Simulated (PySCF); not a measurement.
# One shape, several levels: SiF2 (SMILES F[Si]F)

Wanted: a comparison of 5 runs (BCCD(T)/STO-3G, CCSDT(Q)/STO-3G, CCSDTQ/STO-3G, NEVPT2(2,2)/STO-3G, QCISD(T)/STO-3G) of SiF2. The job is set up through a Python script.

The results are computed with PySCF 2.14.0.

21 further runs of the same task are left out: 4 that didn't finish, 17 set aside as unsound or not needed.

**What is known from experiment.**

The species is the free difluorosilylene molecule, with a singlet ground state, X ¹A₁. All values are taken from reference works.

Geometry offers the most direct comparison. Microwave spectroscopy gives an equilibrium Si–F distance of 1.590 Å and an equilibrium F–Si–F angle of 100.8° [5], which correspond to the minimum of a calculated potential surface. The effective r₀ angle is 101.0° [4]. The rotational constants A₀ = 1.021, B₀ = 0.294 and C₀ = 0.228 cm⁻¹ [4] belong to the ground vibrational level, so constants computed from a static geometry differ from them by vibrational averaging.

For the gas, the symmetric stretch is given as 853 cm⁻¹ and the bend as 344 cm⁻¹ [3]. A second compilation puts the bend at 345 cm⁻¹, listed with matrix data but possibly from gas-phase work, and the symmetric and antisymmetric stretches of the matrix-isolated molecule at 851.5 and 864.6 cm⁻¹ [2]. These are observed fundamentals. Harmonic frequencies should lie above them, by roughly 10 cm⁻¹ for the stretches and less for the bend. The matrix values also contain a shift due to the host, which a calculation on the free molecule leaves out.

The electric dipole moment of the singlet is 1.23 ± 0.02 D [1].

Two excited states have r₀ structures from electronic spectroscopy. The triplet ³B₁ has a bond length of 1.586 Å and an angle of 113.1°, and the singlet ¹B₁ has 1.601 Å and 115.9° [3]. The origin T₀₀ of the triplet lies 26319.478 cm⁻¹ above the ground state [3]. It connects the lowest vibrational levels of the two states, so its counterpart is the adiabatic energy difference corrected for the change in zero-point energy, not the vertical excitation energy. The singlet A ¹B₁ is excited from the ground state at 225 nm in laser-induced fluorescence on fluorine-containing plasmas [6]. That wavelength marks a vibronic transition and is likewise no measure of the vertical energy.

The enthalpy of formation is much less settled. The values for the gas are −638 ± 6 kJ/mol at 298 K [9], −619 ± 17 kJ/mol from tensimetric work [7], −587.85 kJ/mol [8] and −582 kJ/mol from transpiration measurements [7]. The first two agree within their uncertainties. The last two are older values and carry less weight. With 56 kJ/mol between the extremes, the set can expose a gross error in a computed enthalpy but cannot rank good methods.

The first ionisation energy of 11.29 ± 0.1 eV, from retarding-potential-difference electron impact [10], is an old threshold. Later values are lower, near 10.8 eV, and it is a poor target for calculation.

Sources

[1] a printed reference work, on gas-phase electric dipole moments of inorganic molecules
[2] a printed reference work, on vibrational frequencies of triatomic metal halides
[3] a printed reference work, on spectroscopy of triatomic heavy carbene analogs
[4] a printed reference work, on rotational constants and geometry of small molecules
[5] a printed reference work, on gas-phase molecular structures of inorganic molecules
[6] a printed reference work, on laser-induced fluorescence detection of plasma species
[7] a printed reference work, on structures and heats of formation of silylenes
[8] a printed reference work, on thermochemical and exergy tables of inorganic chemicals
[9] a printed reference work, on enthalpies of formation of free radicals
[10] a printed reference work, on ionization and appearance potentials of silicon compounds

The runs below aren't set against these values.

**1. The structure to begin with**

SiF2: 3 atoms, total charge 0, spin state singlet. As SMILES, `F[Si]F`. The shape is that of a GFN2-xTB optimisation.

Bond lengths: Si1–F2 1.617 Å, Si1–F3 1.616 Å. Angles: F2–Si1–F3 92.6°.

**2. The energy at BCCD(T)/STO-3G (run 1)**

The input, run.py:

```python
# SiF2
from pyscf import gto, scf, cc
from pyscf.cc.bccd import bccd_kernel_

mol = gto.Mole()
mol.atom = 'Si 0.004220 -0.007680 -0.744810; F 1.165930 -0.017340 0.380560; F -1.170150 0.025020 0.364240'
mol.charge = 0
mol.max_memory = 1860
mol.verbose = 3
mol.basis = 'sto-3g'
mol.spin = 0
mol.build()

mf = scf.RHF(mol)
mf.conv_tol = 1e-10
mf.kernel()
if not mf.converged:
    mf = mf.newton().run(mf.mo_coeff, mf.mo_occ)

mycc = cc.CCSD(mf, frozen=7).run()
mycc = bccd_kernel_(mycc, diis=True)
e_t = mycc.ccsd_t()
e_final = mycc.e_tot + e_t
print(f'total energy: {e_final:.8f} hartree')
```

Run with:

```bash
$ OMP_NUM_THREADS=1 python run.py
```

The program printed:

```text
converged SCF energy = -481.686962746909
E(CCSD) = -481.7686011661802  E_corr = -0.08163841927090229
BCCD loop starts.

[... 22 lines left out ...]
CCSD converged
[... 23 lines left out ...]
CCSD converged
[... 22 lines left out ...]
CCSD converged
[... 3 lines left out ...]
******** <class 'pyscf.cc.ccsd.CCSD'> ********
CC2 = 0
CCSD nocc = 9, nmo = 12
frozen orbitals 7
max_cycle = 50
direct = 0
conv_tol = 1e-07
conv_tol_normt = 1e-05
diis_space = 6
diis_start_cycle = 0
diis_start_energy_diff = 1e+09
Init E_corr(CCSD) = -0.0885408255080255
cycle = 1  E_corr(CCSD) = -0.088541921680532  dE = -1.09617251e-06  norm(t1,t2) = 8.69742e-06
cycle = 2  E_corr(CCSD) = -0.0885412102271826  dE = 7.11453349e-07  norm(t1,t2) = 3.00355e-06
cycle = 3  E_corr(CCSD) = -0.088541447190823  dE = -2.3696364e-07  norm(t1,t2) = 1.81928e-06
cycle = 4  E_corr(CCSD) = -0.0885413760905429  dE = 7.11002801e-08  norm(t1,t2) = 8.72443e-07
CCSD converged
E(CCSD) = -481.7663888076831  E_corr = -0.0885413760905429
BCC iter:    3  E:    -481.766388807683  dE:    1.817e-07  |t1|:    3.427e-07
CCSD(T) correction = -0.0115886300119314
total energy: -481.77797744 hartree
```

It took 1.2 s on 1 thread of Arm Neoverse V1, shared host; peak memory 0.1 GiB.

**3. The energy at CCSDT(Q)/STO-3G (run 2)**

The input, input.py:

```python
# SiF2
from pyscf import gto, scf, cc

system = gto.M(
    atom='''
Si       0.004220      -0.007680      -0.744810
F        1.165930      -0.017340       0.380560
F       -1.170150       0.025020       0.364240
''',
    basis='sto-3g',
    verbose=3,
    max_memory=1860,
    charge=0,
)

hf = scf.RHF(system)
hf.conv_tol = 1e-10
hf.kernel()
if not hf.converged:
    hf = hf.newton().run(hf.mo_coeff, hf.mo_occ)

mycc = cc.CCSDT(hf, frozen=7)
mycc.kernel()
e_bracket, e_q = mycc.ccsdt_q()
e_tot = mycc.e_tot + e_q
print(f'total energy: {e_tot:.8f} hartree')
```

Run with:

```bash
$ OMP_NUM_THREADS=1 python input.py
```

The program printed:

```text
converged SCF energy = -481.686962746909
_make_eris_incore_RCCSDT

WARN: A large `blksize` is being used, which may cause large memory consumption
      for storing contraction intermediates. If memory is sufficient, consider using
      `pyscf.cc.rccsdt_highm.RCCSDT` instead.

RCCSDT converged
E(RCCSDT) = -481.7781576887977   E_corr = -0.09119494188842228
E_corr(same-spin) = -0.019395861212726
E_corr(oppo-spin) = -0.0717990806756963
_make_eris_incore_RCCSDT
total energy: -481.77911574 hartree
```

It took 2.9 s on 1 thread of Arm Neoverse V1, shared host; peak memory 0.1 GiB.

Runs 3 to 4 aren't shown in full; the table further down has their settings and results.

**4. A single-point energy at QCISD(T)/STO-3G (run 5)**

The input, run.py:

```python
from pyscf import gto, cc

molecule = gto.Mole()
molecule.atom = '''
Si     0.004220    -0.007680    -0.744810
F      1.165930    -0.017340     0.380560
F     -1.170150     0.025020     0.364240
'''
molecule.max_memory = 1860
molecule.verbose = 3
molecule.charge = 0
molecule.basis = 'sto-3g'
molecule.build()

hf = molecule.RHF()
hf.conv_tol = 1e-10
hf.kernel()
if not hf.converged:
    hf = hf.newton().run(hf.mo_coeff, hf.mo_occ)

mycc = cc.QCISD(hf, frozen=7)
mycc.kernel()
e_t = mycc.qcisd_t()
etot = mycc.e_tot + e_t
print('E(%s) = %.9f' % ('QCISD(T)', etot))
```

Run with:

```bash
$ OMP_NUM_THREADS=1 python run.py
```

The program printed:

```text
converged SCF energy = -481.686962746909
E(QCISD) = -481.7716991544746  E_corr = -0.08473640756535736
QCISD(T) correction = -0.00779715843913107
E(QCISD(T)) = -481.779496313
```

Wall time 1.1 s (1 thread of Arm Neoverse V1, shared host); peak memory 0.12 GiB.

**5. The series**

```tsv
run	level	frozen core orbitals	active selection	energy (Eh)	correlation energy (mEh)	wall time
1	BCCD(T)/STO-3G	7	–	-481.777977	-91.0	1.2 s
2	CCSDT(Q)/STO-3G	7	–	-481.779116	-92.2	2.9 s
3	CCSDTQ/STO-3G	7	–	-481.778752	-91.8	10 s
4	NEVPT2(2,2)/STO-3G	–	mp2 natural orbitals	-481.758876	–	1.5 s
5	QCISD(T)/STO-3G	7	–	-481.779496	-92.5	1.1 s
```

**6. What came out**

```
                                          quantity          value
                               run 5: total energy  -481.77950 Eh
       run 5: dipole moment (Hartree–Fock density)         1.34 D
        run 5: HOMO energy (Hartree–Fock orbitals)       -7.18 eV
        run 5: LUMO energy (Hartree–Fock orbitals)        6.68 eV
      run 5: HOMO–LUMO gap (Hartree–Fock orbitals)       13.86 eV
run 5: correlation energy (7 core orbitals frozen)      -92.5 mEh
                             run 5: (T) correction      -7.80 mEh
                              run 5: T1 diagnostic          0.023
```

**Reading.** In runs 1, 2, 3, 4, 5 the basis is minimal, so the values are rough. All runs together took 17 s, the longest 10 s.
